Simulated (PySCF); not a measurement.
# SiH2 (SMILES [H][Si][H]) at CCSDT(Q)/SBKJC (core potential)

Aim: the energy change on altering one bond length of SiH2 at CCSDT(Q)/SBKJC (core potential), from 2 runs. The job is set up through a Python script.

Program for the calculation: PySCF 2.14.0.

9 further runs of the same task are left out: 9 set aside as unsound or not needed.

**Experimental background.**

Silylene is a bent molecule with a singlet ground state, in which silicon keeps a lone pair of largely s character and binds the two hydrogens mainly through its p orbitals, so that the H–Si–H angle lies close to a right angle. Reference works give this angle as 92.5° [1] and, for the effective r₀ structure, 92.1° [4]; the Si–H bond length is given as 0.1516 nm [1].

The compiled rotational constants of the ground vibrational level are A₀ = 8.096 cm⁻¹, B₀ = 7.021 cm⁻¹ and C₀ = 3.700 cm⁻¹ [4]. Zero-point motion lowers them slightly, by roughly 2% or less, from the constants of the static equilibrium geometry.

The lone pair also governs the lowest singlet excitation, Ã ¹B₁ ← X̃¹A₁, which promotes one of its electrons into the empty out-of-plane p orbital. Laser-induced fluorescence in silane or disilane plasmas uses excitation at 580 nm [5]. This wavelength pumps a single vibronic band, and is neither an absorption maximum nor a vertical excitation energy.

For the energy of forming the molecule from the elements, a reference work gives an enthalpy of 273 ± 2 kJ/mol for the singlet at 298 K [3]. Older compiled values are lower: kinetic work is quoted at 243, 248, 254 ± 5 and 256 ± 5 kJ/mol [1], and another compilation gives 245.2 ± 15 kJ/mol at 298 K [2]. Later work supports a value near 273 kJ/mol, which is therefore the one to set beside a calculation. The comparison requires the singlet state, since the triplet lies well above it. As compiled figures, these values suit a general check of structure and energetics better than a fine test of method.

Sources

[1] a printed reference work, on structures and heats of formation of silylenes
[2] a printed reference work, on heats of formation of free radicals
[3] a printed reference work, on enthalpies of formation of free radicals
[4] a printed reference work, on rotational constants and geometry of small molecules
[5] a printed reference work, on laser-induced fluorescence detection of plasma species

The runs below aren't set against these values.

**1. The system as given**

The species is SiH2 (3 atoms), meant as a singlet with charge 0. SMILES: `[H][Si][H]`. Geometry: relaxed at GFN2-xTB.

Bond lengths: Si1–H2 1.486 Å, Si1–H3 1.485 Å. Angles: H2–Si1–H3 97.1°.

**2. A single-point energy at CCSDT(Q)/SBKJC (core potential)**

The input, calc.py:

```python
# SiH2
from pyscf import gto, cc

mol = gto.M(
    atom='Si 0.005220 -0.008160 -0.655700; H 1.110230 -0.020010 0.337410; H -1.115450 0.028170 0.318290',
    basis='sbkjc',
    spin=0,
    max_memory=1860,
    verbose=3,
    ecp={'Si': 'sbkjc'},
)

myscf = mol.RHF()
myscf.conv_tol = 1e-10
myscf.kernel()
if not myscf.converged:
    myscf = myscf.newton().run(myscf.mo_coeff, myscf.mo_occ)

mycc = cc.CCSDT(myscf)
mycc.kernel()
e_bracket, e_q = mycc.ccsdt_q()
energy = mycc.e_tot + e_q
print('E = %.10f Eh' % energy)
```

Command:

```bash
$ OMP_NUM_THREADS=1 python calc.py
```

The log of the run:

```text
converged SCF energy = -4.79532799448835
_make_eris_incore_RCCSDT

WARN: A large `blksize` is being used, which may cause large memory consumption
      for storing contraction intermediates. If memory is sufficient, consider using
      `pyscf.cc.rccsdt_highm.RCCSDT` instead.

WARN: A large `blksize_oovv` is being used, which may cause large memory consumption
      for storing contraction intermediates. If memory is sufficient, consider using
      `pyscf.cc.rccsdt_highm.RCCSDT` instead.

WARN: A large `blksize_oooo` is being used, which may cause large memory consumption
      for storing contraction intermediates. If memory is sufficient, consider using
      `pyscf.cc.rccsdt_highm.RCCSDT` instead.

RCCSDT converged
E(RCCSDT) = -4.85315645567174   E_corr = -0.0578284611833917
E_corr(same-spin) = -0.00181195260123436
E_corr(oppo-spin) = -0.0560165085821573
_make_eris_incore_RCCSDT
E = -4.8532020086 Eh
```

It took 0.62 s on 1 thread of Arm Neoverse V2, shared host; peak memory 0.13 GiB.

**3. The distorted shape at the same level**

The input, input.py:

```python
from pyscf import gto, scf, cc

mol = gto.M(
    atom='Si 0.565533 -0.026324 -1.142676; H 1.670543 -0.038174 -0.149566; H -1.115450 0.028170 0.318290',
    ecp={'Si': 'sbkjc'},
    charge=0,
    basis='sbkjc',
    verbose=3,
    max_memory=1860,
)

mf = scf.RHF(mol)
mf.conv_tol = 1e-10
mf.kernel()
if not mf.converged:
    mf = mf.newton().run(mf.mo_coeff, mf.mo_occ)

mycc = cc.CCSDT(mf)
mycc.kernel()
e_bracket, e_q = mycc.ccsdt_q()
etot = mycc.e_tot + e_q
print(f'total energy: {etot:.8f} hartree')
```

Command:

```bash
$ OMP_NUM_THREADS=1 python input.py
```

The log of the run:

```text
converged SCF energy = -4.73920270689249
_make_eris_incore_RCCSDT

WARN: A large `blksize` is being used, which may cause large memory consumption
      for storing contraction intermediates. If memory is sufficient, consider using
      `pyscf.cc.rccsdt_highm.RCCSDT` instead.

WARN: A large `blksize_oovv` is being used, which may cause large memory consumption
      for storing contraction intermediates. If memory is sufficient, consider using
      `pyscf.cc.rccsdt_highm.RCCSDT` instead.

WARN: A large `blksize_oooo` is being used, which may cause large memory consumption
      for storing contraction intermediates. If memory is sufficient, consider using
      `pyscf.cc.rccsdt_highm.RCCSDT` instead.

RCCSDT converged
E(RCCSDT) = -4.816901758174854   E_corr = -0.07769905128236397
E_corr(same-spin) = -0.00192575117669817
E_corr(oppo-spin) = -0.0757733001056658
_make_eris_incore_RCCSDT
total energy: -4.81695872 hartree
```

Wall time 0.56 s (1 thread of Arm Neoverse V2, shared host); peak memory 0.13 GiB.

**4. Summary of results**

At CCSDT(Q)/SBKJC (core potential):

| quantity | value |
| --- | --- |
| first shape: total energy | -4.85320 Eh |
| first shape: dipole moment (Hartree–Fock density) | 1.48 D |
| first shape: HOMO energy (Hartree–Fock orbitals) | -8.79 eV |
| first shape: LUMO energy (Hartree–Fock orbitals) | -0.02 eV |
| first shape: HOMO–LUMO gap (Hartree–Fock orbitals) | 8.77 eV |
| first shape: correlation energy | -57.9 mEh |
| first shape: T1 diagnostic | 0.010 |
| distorted shape: total energy | -4.81696 Eh |
| distorted shape: dipole moment (Hartree–Fock density) | 1.68 D |
| distorted shape: HOMO energy (Hartree–Fock orbitals) | -8.84 eV |
| distorted shape: LUMO energy (Hartree–Fock orbitals) | -0.40 eV |
| distorted shape: HOMO–LUMO gap (Hartree–Fock orbitals) | 8.44 eV |
| distorted shape: correlation energy | -77.8 mEh |
| distorted shape: T1 diagnostic | 0.020 |
| energy change with the Si1–H3 bond stretched from 1.485 to 2.228 Å | 0.986 eV |

In words: With the Si1–H3 bond stretched from 1.485 to 2.228 Å the energy rises by 0.99 eV (95.2 kJ/mol). The first shape isn't relaxed at this level, so the change isn't measured from a minimum. Mulliken charges (first shape) of the mean-field density run from -0.19 on H2 to +0.37 on Si1; they depend strongly on the basis. The T1 diagnostic (distorted shape) of 0.020 is above the customary mark for such species, so a single reference may not serve. Mulliken charges (distorted shape) of the mean-field density run from -0.19 on H2 to +0.35 on Si1.
